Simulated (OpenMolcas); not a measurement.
# SiH (SMILES [SiH]), step by step

Aim: a single-point energy (ROHF/6-311G), then a single-point energy (CASSCF(3,3)/6-311G), then the energy (CASPT2(3,3)/6-311G), then a single-point energy (SC-NEVPT2(3,3)/6-311G), then the energy (MRCI(3,3)/6-311G) of SiH. 

The calculation is run with OpenMolcas 26.06.

**What is known from experiment.**

Silylidyne, SiH: measured properties of the free radical

All values refer to the gas-phase diatomic molecule and, apart from the plasma measurement, describe its ground state. All are taken from reference works.

Electronic spectroscopy gives the rotational constant of the X ²Π state, B_e = 7.500 cm⁻¹ [5]. For ²⁸SiH this constant corresponds to the compiled bond lengths, which are 1.520 Å [2] and 1.521 Å [3].

For the vibration, molecular spectroscopy gives a harmonic wavenumber ω_e of 2045 cm⁻¹ for ²⁸SiH [4], while another compilation has 2041.8 cm⁻¹ [2]. Both are harmonic constants, so they compare directly with a calculated harmonic frequency and not with an anharmonic fundamental.

Laser-induced fluorescence detects the radical in silane or disilane plasmas, where it is excited from X ²Π to A ²Δ at 413 nm [6]. This corresponds to a photon energy of about 3.0 eV.

The compiled dissociation energy D₀ is 3.06 eV [4]. It is counted from the lowest vibrational level, so a well depth calculated without zero-point energy should be larger by roughly 0.13 eV, which far exceeds the last digit quoted.

Compiled thermochemical data give an enthalpy of formation from the elements of 376.6 ± 8.4 kJ/mol at 298 K [1]. That uncertainty, nearly 0.1 eV, limits how closely the value can test a calculated energy.

Sources

[1] a printed reference work, on enthalpies of formation of free radicals
[2] a printed reference work, on ab initio calculations of small molecule properties
[3] a printed reference work, on bond force constants and lengths of diatomic molecules
[4] a printed reference work, on spectroscopic constants of diatomic molecules
[5] a printed reference work, on spectroscopic constants of diatomic molecules
[6] a printed reference work, on laser-induced fluorescence detection of plasma species

The runs below aren't set against these values.

## 1. The structure to begin with

SiH has 2 atoms, charge 0, and is taken as a doublet. SMILES: `[SiH]`. The shape is that of a GFN2-xTB optimisation.

Bond lengths: Si1–H2 1.517 Å.

## 2. The energy at ROHF/6-311G (run 1)

File geom.xyz:

```xyz
2

Si     0.000000     0.000000     0.000000
H      0.000000     0.000000     1.516560
```

File step1.input:

```
&GATEWAY
 BasLib
 $CurrDir
 Coord
 geom.xyz
 Basis
 6-311G
 Group
 NoSym

&SEWARD

&SCF
 UHF
 Spin
 2
 Scramble
 0.25
 PrOrbitals
 1 1

&RASSCF
 FileOrb
 $Project.UnaOrb
 Spin
 2
 Nactel
 1 0 0
 Inactive
 7
 Ras2
 1
 OutOrbitals
 Canonical
 OrbListing
 Nothing
```

The basis set 6-311G is read from a file made from the Basis Set Exchange's data (not shown).

On the command line:

```bash
$ export MOLCAS_MEM=1860
$ pymolcas step1.input > step1.log
```

Output:

```text
--- Start Module: gateway ---
[...]
--- Stop Module: gateway /rc=_RC_ALL_IS_WELL_ ---
[...]
      Basis functions           24
[...]
--- Start Module: scf ---
[...]
       Convergence after  13 Iterations
[...]
::    Total SCF energy                               -289.4128213370
[...]
      Total spin, S                                     0.5016645755
[...]
--- Stop Module: scf /rc=_RC_ALL_IS_WELL_ ---
[...]
--- Start Module: rasscf ---
[...]
      Number of active orbitals                  1
[...]
      Spin quantum number                      0.5
[...]
      Active orbitals                            1
[...]
      Number of CSFs                             1
[...]
      Number of root(s) required                 1
[...]
      Convergence after  7 iterations
[...]
      printout of CI-coefficients larger than  0.05 for root  1
      energy=    -289.412025
      conf/sym  1     Coeff  Weight
             1  u   1.00000 1.00000
      Natural orbitals and occupation numbers for root  1
      sym 1:   1.000000
      ************************************************************************************************************************
      *                                                    Final results                                                     *
[...]
::    RASSCF root number  1 Total energy:   -289.41202528
[...]
      Total electronic charge=   15.000000
      Total            charge=   -0.000000
[...]
      Dipole Moment (debye):
      Origin of the operator (angstrom)=    0.0000    0.0000    0.0527
                   X= -2.8577E-07               Y= -7.0066E-06               Z=  4.4732E-01           Total=  4.4732E-01
      Quadrupole Moment (debye*angstrom):
[...]
--- Stop Module: rasscf /rc=_RC_ALL_IS_WELL_ ---
[...]
```

Wall time 4.8 s (1 thread of Intel Xeon Platinum 8259CL at 2.50GHz (Skylake/Cascade Lake), shared host); peak memory 0.37 GiB.

## 3. A single-point energy at CASSCF(3,3)/6-311G (run 2)

geom.xyz is that of step 2.

File step2.inp:

```
>>> EXPORT MOLCAS_PRINT=2

&GATEWAY
 BasLib=$CurrDir
 Coord=geom.xyz
 Basis=6-311G
 Group=NoSym

&SEWARD

&RASSCF
 FileOrb=$CurrDir/step1.RasOrb
 Spin=2
 Nactel=3 0 0
 Inactive=6
 Ras2=3
 OrbListing=Nothing
 OrbAppear=Compact
```

The basis set 6-311G is read from a file made from the Basis Set Exchange's data (not shown).

On the command line:

```bash
$ export MOLCAS_MEM=1860
$ pymolcas step2.inp > step2.log
```

Output:

```text
--- Start Module: gateway ---
[...]
--- Stop Module: gateway /rc=_RC_ALL_IS_WELL_ ---
--- Start Module: seward ---
[...]
      Basis functions           24
--- Stop Module: seward /rc=_RC_ALL_IS_WELL_ ---
[...]
--- Start Module: rasscf ---
[...]
      Number of active orbitals                  3
[...]
      Spin quantum number                      0.5
[...]
      Active orbitals                            3
[...]
      Number of CSFs                             8
[...]
      Number of root(s) required                 1
[...]
      Convergence after 12 iterations
[...]
      printout of CI-coefficients larger than  0.05 for root  1
      energy=    -289.424728
      conf/sym  111     Coeff  Weight
             1  2u0  -0.98924 0.97860
             8  0u2  -0.14629 0.02140
      Natural orbitals and occupation numbers for root  1
      sym 1:   1.957197   1.000000   0.042803
      ************************************************************************************************************************
      *                                                    Final results                                                     *
[...]
::    RASSCF root number  1 Total energy:   -289.42472753
[...]
      Total electronic charge=   15.000000
      Total            charge=   -0.000000
[...]
      Dipole Moment (debye):
      Origin of the operator (angstrom)=    0.0000    0.0000    0.0527
                   X= -1.7668E-09               Y= -7.7896E-09               Z=  2.5366E-01           Total=  2.5366E-01
      Quadrupole Moment (debye*angstrom):
[...]
--- Stop Module: rasscf /rc=_RC_ALL_IS_WELL_ ---
[...]
```

Run time: 3.3 s. Hardware: 1 thread of Intel Xeon Platinum 8259CL at 2.50GHz (Skylake/Cascade Lake), shared host; peak memory 0.37 GiB.

## 4. A single-point energy at CASPT2(3,3)/6-311G (run 3)

geom.xyz is that of step 3.

File step3.input:

```
* HSi CASPT2

&gateway
 baslib = $CurrDir
 coord = geom.xyz
 basis = 6-311G
 group = NoSym

&seward

&rasscf
 fileorb = $CurrDir/step2.RasOrb
 spin = 2
 nactel = 3 0 0
 inactive = 6
 ras2 = 3
 orblisting = Nothing
 orbappear = Compact

&caspt2
 imaginary = 0.1
 frozen = 5
```

The basis set 6-311G is read from a file made from the Basis Set Exchange's data (not shown).

On the command line:

```bash
$ export MOLCAS_MEM=1860
$ pymolcas step3.input > step3.log
```

Output:

```text
--- Start Module: gateway ---
[...]
--- Stop Module: gateway /rc=_RC_ALL_IS_WELL_ ---
[...]
      Basis functions           24
[...]
--- Start Module: rasscf ---
[...]
      Number of active orbitals                  3
[...]
      Spin quantum number                      0.5
[...]
      Active orbitals                            3
[...]
      Number of CSFs                             8
[...]
      Number of root(s) required                 1
[...]
      Convergence after  4 iterations
[...]
      printout of CI-coefficients larger than  0.05 for root  1
      energy=    -289.424728
      conf/sym  111     Coeff  Weight
             1  2u0  -0.98924 0.97860
             8  0u2  -0.14629 0.02140
      Natural orbitals and occupation numbers for root  1
      sym 1:   1.957198   1.000000   0.042802
      ************************************************************************************************************************
      *                                                    Final results                                                     *
[...]
::    RASSCF root number  1 Total energy:   -289.42472753
[...]
      Total electronic charge=   15.000000
      Total            charge=   -0.000000
[...]
      Dipole Moment (debye):
      Origin of the operator (angstrom)=    0.0000    0.0000    0.0527
                   X= -8.6828E-10               Y= -1.6954E-09               Z=  2.5368E-01           Total=  2.5368E-01
      Quadrupole Moment (debye*angstrom):
[...]
--- Stop Module: rasscf /rc=_RC_ALL_IS_WELL_ ---
--- Start Module: caspt2 ---
[...]
      E2 (Variational):          -0.0255114146
      Total energy:            -289.4502389432
[...]
      Reference weight:           0.98625
[...]
::    CASPT2 Root  1     Total energy:   -289.45023894
[...]
--- Stop Module: caspt2 /rc=_RC_ALL_IS_WELL_ ---
[...]
```

Wall time 3.6 s (1 thread of Intel Xeon Platinum 8259CL at 2.50GHz (Skylake/Cascade Lake), shared host); peak memory 0.37 GiB.

## 5. The energy at SC-NEVPT2(3,3)/6-311G (run 4)

geom.xyz is that of step 4.

File step4.input:

```
* HSi NEVPT2
&GATEWAY
BasLib = $CurrDir
Coord = geom.xyz
Basis = 6-311G
Group = NoSym
&SEWARD
&RASSCF
FileOrb = $CurrDir/step2.RasOrb
Spin = 2
Nactel = 3 0 0
Inactive = 6
Ras2 = 3
OrbListing = Nothing
OrbAppear = Compact
&CASPT2
SC-NEVPT2
Frozen = 5
```

The basis set 6-311G is read from a file made from the Basis Set Exchange's data (not shown).

On the command line:

```bash
$ export MOLCAS_MEM=1860
$ pymolcas step4.input > step4.log
```

Output:

```text
--- Start Module: gateway ---
[...]
--- Stop Module: gateway /rc=_RC_ALL_IS_WELL_ ---
[...]
      Basis functions           24
[...]
--- Start Module: rasscf ---
[...]
      Number of active orbitals                  3
[...]
      Spin quantum number                      0.5
[...]
      Active orbitals                            3
[...]
      Number of CSFs                             8
[...]
      Number of root(s) required                 1
[...]
      Convergence after  4 iterations
[...]
      printout of CI-coefficients larger than  0.05 for root  1
      energy=    -289.424728
      conf/sym  111     Coeff  Weight
             1  2u0  -0.98924 0.97860
             8  0u2  -0.14629 0.02140
      Natural orbitals and occupation numbers for root  1
      sym 1:   1.957198   1.000000   0.042802
      ************************************************************************************************************************
      *                                                    Final results                                                     *
[...]
::    RASSCF root number  1 Total energy:   -289.42472753
[...]
      Total electronic charge=   15.000000
      Total            charge=   -0.000000
[...]
      Dipole Moment (debye):
      Origin of the operator (angstrom)=    0.0000    0.0000    0.0527
                   X= -8.6828E-10               Y= -1.6954E-09               Z=  2.5368E-01           Total=  2.5368E-01
      Quadrupole Moment (debye*angstrom):
[...]
--- Stop Module: rasscf /rc=_RC_ALL_IS_WELL_ ---
--- Start Module: caspt2 ---
[...]
      E2 (Variational):          -0.0243895076
[...]
      E2 (Variational):          -0.0243709082
      Total energy:            -289.4490984368
[...]
      Reference weight:           0.98718
[...]
::    SC-NEVPT2 Root  1     Total energy:   -289.44909844
[...]
--- Stop Module: caspt2 /rc=_RC_ALL_IS_WELL_ ---
[...]
```

Wall time 2.9 s (1 thread of Intel Xeon Platinum 8259CL at 2.50GHz (Skylake/Cascade Lake), shared host); peak memory 0.37 GiB.

## 6. A single-point energy at MRCI(3,3)/6-311G (run 5)

geom.xyz is that of step 5.

File step5.inp:

```
* HSi MRCI
&gateway
baslib
$CurrDir
coord
geom.xyz
basis
6-311G
group
NoSym
&seward
&rasscf
fileorb
$CurrDir/step2.RasOrb
spin
2
nactel
3 0 0
inactive
6
ras2
3
orblisting
Nothing
orbappear
Compact
&motra
lumorb
frozen
5
&guga
electrons
5
spin
2
inactive
1
active
3
ciall
1
&mrci
sdci
```

The basis set 6-311G is read from a file made from the Basis Set Exchange's data (not shown).

On the command line:

```bash
$ export MOLCAS_MEM=1860
$ pymolcas step5.inp > step5.log
```

Output:

```text
--- Start Module: gateway ---
[...]
--- Stop Module: gateway /rc=_RC_ALL_IS_WELL_ ---
[...]
      Basis functions           24
[...]
      Number of active orbitals                  3
[...]
      Spin quantum number                      0.5
[...]
      Active orbitals                            3
[...]
      Number of CSFs                             8
[...]
      Number of root(s) required                 1
[...]
      Convergence after  4 iterations
[...]
      printout of CI-coefficients larger than  0.05 for root  1
      energy=    -289.424728
      conf/sym  111     Coeff  Weight
             1  2u0  -0.98924 0.97860
             8  0u2  -0.14629 0.02140
      Natural orbitals and occupation numbers for root  1
      sym 1:   1.957198   1.000000   0.042802
      ************************************************************************************************************************
      *                                                    Final results                                                     *
[...]
::    RASSCF root number  1 Total energy:   -289.42472753
[...]
      Dipole Moment (debye):
      Origin of the operator (angstrom)=    0.0000    0.0000    0.0527
                   X= -8.6828E-10               Y= -1.6954E-09               Z=  2.5368E-01           Total=  2.5368E-01
      Quadrupole Moment (debye*angstrom):
[...]
--- Start Module: guga ---
[...]
--- Start Module: mrci ---
[...]
       (But an ACPF correction will be computed)
       USE THE DEFAULT ACPF G-VALUE GFAC=  0.40000000000000002
[...]
                      CI ENERGY:  -289.46017487
[...]
                ACPF CORRECTION:    -0.00064592
[...]
      Total electronic charge=   15.000000
      Total            charge=    0.000000
[...]
     ACPF CORRECTION:     -0.00064592
[...]
  CI State   1     Total energy:   -289.46017487     QDav:     -0.00108978     QACPF:     -0.00064592
[...]
```

Wall time 4.5 s (1 thread of Intel Xeon Platinum 8259CL at 2.50GHz (Skylake/Cascade Lake), shared host); peak memory 0.37 GiB.

## 7. Results

```
                                                    quantity          value
                            run 1, ROHF/6-311G: total energy  -289.41203 Eh
                           run 1, ROHF/6-311G: dipole moment         0.45 D
                     run 2, CASSCF(3,3)/6-311G: total energy  -289.42473 Eh
   run 2, CASSCF(3,3)/6-311G: dipole moment (CASSCF density)         0.25 D
                     run 3, CASPT2(3,3)/6-311G: total energy  -289.45024 Eh
   run 3, CASPT2(3,3)/6-311G: dipole moment (CASSCF density)         0.25 D
                  run 4, SC-NEVPT2(3,3)/6-311G: total energy  -289.44910 Eh
run 4, SC-NEVPT2(3,3)/6-311G: dipole moment (CASSCF density)         0.25 D
                       run 5, MRCI(3,3)/6-311G: total energy  -289.46017 Eh
     run 5, MRCI(3,3)/6-311G: dipole moment (CASSCF density)         0.25 D
```
